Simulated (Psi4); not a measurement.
**SiH (SMILES [SiH]): UCCSD(T)/cc-pVDZ (sweep point 8)**

Aim: the vertical doublet–quartet gap of SiH at UCCSD(T)/cc-pVDZ (sweep point 8), from 2 runs. The job is set up through a Python script.

The calculation is run with Psi4 1.11.

2 further runs of the same task are left out: 2 set aside as unsound or not needed.

**What is known from experiment.**

Silylidyne, SiH: measured properties of the free radical

All values refer to the gas-phase diatomic molecule and, apart from the plasma measurement, describe its ground state. All are taken from reference works.

Electronic spectroscopy gives the rotational constant of the X ²Π state, B_e = 7.500 cm⁻¹ [5]. For ²⁸SiH this constant corresponds to the compiled bond lengths, which are 1.520 Å [2] and 1.521 Å [3].

For the vibration, molecular spectroscopy gives a harmonic wavenumber ω_e of 2045 cm⁻¹ for ²⁸SiH [4], while another compilation has 2041.8 cm⁻¹ [2]. Both are harmonic constants, so they compare directly with a calculated harmonic frequency and not with an anharmonic fundamental.

Laser-induced fluorescence detects the radical in silane or disilane plasmas, where it is excited from X ²Π to A ²Δ at 413 nm [6]. This corresponds to a photon energy of about 3.0 eV.

The compiled dissociation energy D₀ is 3.06 eV [4]. It is counted from the lowest vibrational level, so a well depth calculated without zero-point energy should be larger by roughly 0.13 eV, which far exceeds the last digit quoted.

Compiled thermochemical data give an enthalpy of formation from the elements of 376.6 ± 8.4 kJ/mol at 298 K [1]. That uncertainty, nearly 0.1 eV, limits how closely the value can test a calculated energy.

Sources

[1] a printed reference work, on enthalpies of formation of free radicals
[2] a printed reference work, on ab initio calculations of small molecule properties
[3] a printed reference work, on bond force constants and lengths of diatomic molecules
[4] a printed reference work, on spectroscopic constants of diatomic molecules
[5] a printed reference work, on spectroscopic constants of diatomic molecules
[6] a printed reference work, on laser-induced fluorescence detection of plasma species

The runs below aren't set against these values.

## (1) The structure to begin with

SiH has 2 atoms, charge 0, and is taken as a doublet. SMILES: `[SiH]`. The shape is that of a GFN2-xTB optimisation.

Bond lengths: Si1–H2 1.517 Å.

## (2) A single-point energy at UCCSD(T)/cc-pVDZ (sweep point 8)

job.py

```python
import psi4

psi4.set_memory(1600000000)
psi4.set_num_threads(1)
psi4.core.set_output_file('output.dat', False)

geom = psi4.geometry("""
0 2
Si     0.00000000     0.00000000     0.00000000
H      0.00000000     0.00000000     2.86588305
units au
symmetry c1
""")

psi4.set_options(dict(basis='cc-pVDZ', reference='uhf', puream=True, scf_type='pk', num_frozen_docc=5, maxiter=150))

E, wfn = psi4.energy('ccsd(t)', molecule=geom, return_wfn=True)
print('E =', round(E, 9))
for k, v in sorted(psi4.core.scalar_variables().items()):
    print(f'{k:45s} {v:18.10f}')
```

The run is started by

```console
$ python job.py
```

output.dat:

```text
[...]
  Running in c1 symmetry.
[...]
  Nuclear repulsion =    4.885056283088733
[...]
  Multiplicity = 2
[...]
  Nalpha       = 8
  Nbeta        = 7
[...]
    Number of basis functions: 23
[...]
   @UHF iter   1:  -289.42159395108541   -5.92742e-01   3.21168e-03 ADIIS/DIIS
[...]
   @UHF iter  11:  -289.42917193649060   -3.12639e-12   8.78027e-09 DIIS
[...]
   @S^2 Observed:                7.660824150E-01
[...]
    Orbital Energies [Eh]
    ---------------------
    Alpha Occupied:
       1A    -68.808620     2A     -6.153860     3A     -4.262982
       4A     -4.254450     5A     -4.251814     6A     -0.658076
       7A     -0.386077     8A     -0.294468
    Alpha Virtual:
       9A      0.004422    10A      0.175104    11A      0.365564
      12A      0.445851    13A      0.448523    14A      0.480617
      15A      0.509503    16A      0.518322    17A      0.520026
      18A      0.533517    19A      0.631345    20A      0.991901
      21A      1.676859    22A      1.679556    23A      2.152851
[...]
  @UHF Final Energy:  -289.42917193649060
   => Energetics <=
    Nuclear Repulsion Energy =              4.8850562830887325
    One-Electron Energy =                -410.9005573800665161
    Two-Electron Energy =                 116.5863291604871819
    Total Energy =                       -289.4291719364906044
  UHF NO Occupations:
  HONO-2 :    6  A 1.9999169
  HONO-1 :    7  A 1.9920106
[...]
 Multipole Moments:
 ------------------------------------------------------------------------------------
     Multipole            Electronic (a.u.)      Nuclear  (a.u.)        Total (a.u.)
 ------------------------------------------------------------------------------------
 L = 1.  Multiply by 2.5417464519 to convert [e a0] to [Debye]
 Dipole X            :          0.0000000            0.0000000            0.0000000
 Dipole Y            :          0.0000000            0.0000000            0.0000000
 Dipole Z            :         -1.2579827            1.3711443            0.1131616
 Magnitude           :                                                    0.1131616
[...]
      * MP2 total energy                      = -289.493987277890653
[...]
      * CCSD total energy                     = -289.518342761834333
[...]
      * CCSD(T) total energy                     = -289.519999981142178
```

Run time: 4.8 s. Hardware: 1 thread of Intel Xeon Platinum 8488C (Sapphire Rapids), shared host; peak memory 0.27 GiB.

## (3) The quartet, same level

hsi.py

```python
import psi4

psi4.set_memory('1600 MB')
psi4.set_num_threads(1)
psi4.set_output_file('psi4.out', False)

m = psi4.geometry("""
0 4
Si     0.00000000     0.00000000     0.00000000
H      0.00000000     0.00000000     2.86588305
units au
symmetry c1
""")

psi4.set_options({
    'reference': 'uhf',
    'puream': True,
    'scf_type': 'pk',
    'num_frozen_docc': 5,
    'maxiter': 150,
})

e = psi4.energy('ccsd(t)/cc-pVDZ')
print(f'total energy {e:.8f} hartree = {e * 27.211386:.5f} eV')
```

The run is started by

```console
$ python hsi.py
```

psi4.out:

```text
[...]
  Running in c1 symmetry.
[...]
  Nuclear repulsion =    4.885056283088733
[...]
  Multiplicity = 4
[...]
  Nalpha       = 9
  Nbeta        = 6
[...]
    Number of basis functions: 23
[...]
   @UHF iter   1:  -289.38131966720130   -5.52468e-01   3.70605e-03 ADIIS/DIIS
[...]
   @UHF iter  11:  -289.39394910748183   -2.38742e-12   9.90278e-09 DIIS
[...]
   @S^2 Observed:                3.752504761E+00
[...]
    Orbital Energies [Eh]
    ---------------------
    Alpha Occupied:
       1A    -68.813628     2A     -6.164624     3A     -4.273251
       4A     -4.273251     5A     -4.266696     6A     -0.723022
       7A     -0.470179     8A     -0.319750     9A     -0.319750
    Alpha Virtual:
      10A      0.134970    11A      0.351597    12A      0.404229
      13A      0.429302    14A      0.429302    15A      0.475752
      16A      0.475752    17A      0.477798    18A      0.477798
      19A      0.589154    20A      0.945002    21A      1.633084
      22A      1.633084    23A      2.111216
[...]
  @UHF Final Energy:  -289.39394910748183
   => Energetics <=
    Nuclear Repulsion Energy =              4.8850562830887325
    One-Electron Energy =                -410.7232476280333344
    Two-Electron Energy =                 116.4442422374627597
    Total Energy =                       -289.3939491074818307
  UHF NO Occupations:
  HONO-2 :    7  A 1.0000000
  HONO-1 :    8  A 1.0000000
[...]
 Multipole Moments:
 ------------------------------------------------------------------------------------
     Multipole            Electronic (a.u.)      Nuclear  (a.u.)        Total (a.u.)
 ------------------------------------------------------------------------------------
 L = 1.  Multiply by 2.5417464519 to convert [e a0] to [Debye]
 Dipole X            :          0.0000000            0.0000000            0.0000000
 Dipole Y            :          0.0000000            0.0000000            0.0000000
 Dipole Z            :         -1.5025178            1.3711443           -0.1313734
 Magnitude           :                                                    0.1313734
[...]
      * MP2 total energy                      = -289.443819996601803
[...]
      * CCSD total energy                     = -289.461363835797556
[...]
      * CCSD(T) total energy                     = -289.462948498443893
```

The script printed:

```text
total energy -289.46294850 hartree = -7876.68802 eV
```

Wall time 5.1 s (1 thread of Intel Xeon Platinum 8488C (Sapphire Rapids), shared host); peak memory 0.27 GiB.

## (4) What came out

At UCCSD(T)/cc-pVDZ (sweep point 8), 5 core orbitals frozen:

| quantity | value |
| --- | --- |
| doublet: total energy | -289.52000 Eh |
| doublet: HOMO energy (Hartree–Fock orbitals) (highest over α and β) | -8.01 eV |
| doublet: LUMO energy (Hartree–Fock orbitals) (lowest over α and β) | 0.12 eV |
| doublet: correlation energy (5 core orbitals frozen) | -90.8 mEh |
| doublet: (T) correction | -1.66 mEh |
| doublet: ⟨S²⟩ of the reference determinant | 0.766 |
| doublet: T1 diagnostic | 0.023 |
| quartet: total energy | -289.46295 Eh |
| quartet: HOMO energy (Hartree–Fock orbitals) (highest over α and β) | -8.70 eV |
| quartet: LUMO energy (Hartree–Fock orbitals) (lowest over α and β) | -0.40 eV |
| quartet: correlation energy (5 core orbitals frozen) | -69.0 mEh |
| quartet: (T) correction | -1.58 mEh |
| quartet: ⟨S²⟩ of the reference determinant | 3.753 |
| quartet: T1 diagnostic | 0.040 |
| vertical energy of the quartet above the doublet | 1.552 eV |

In words: At this shape the quartet lies 1.55 eV (150 kJ/mol) above the doublet. The triples (doublet) make up 1.8 % of the correlation energy. The triples (quartet) make up 2.3 % of the correlation energy.
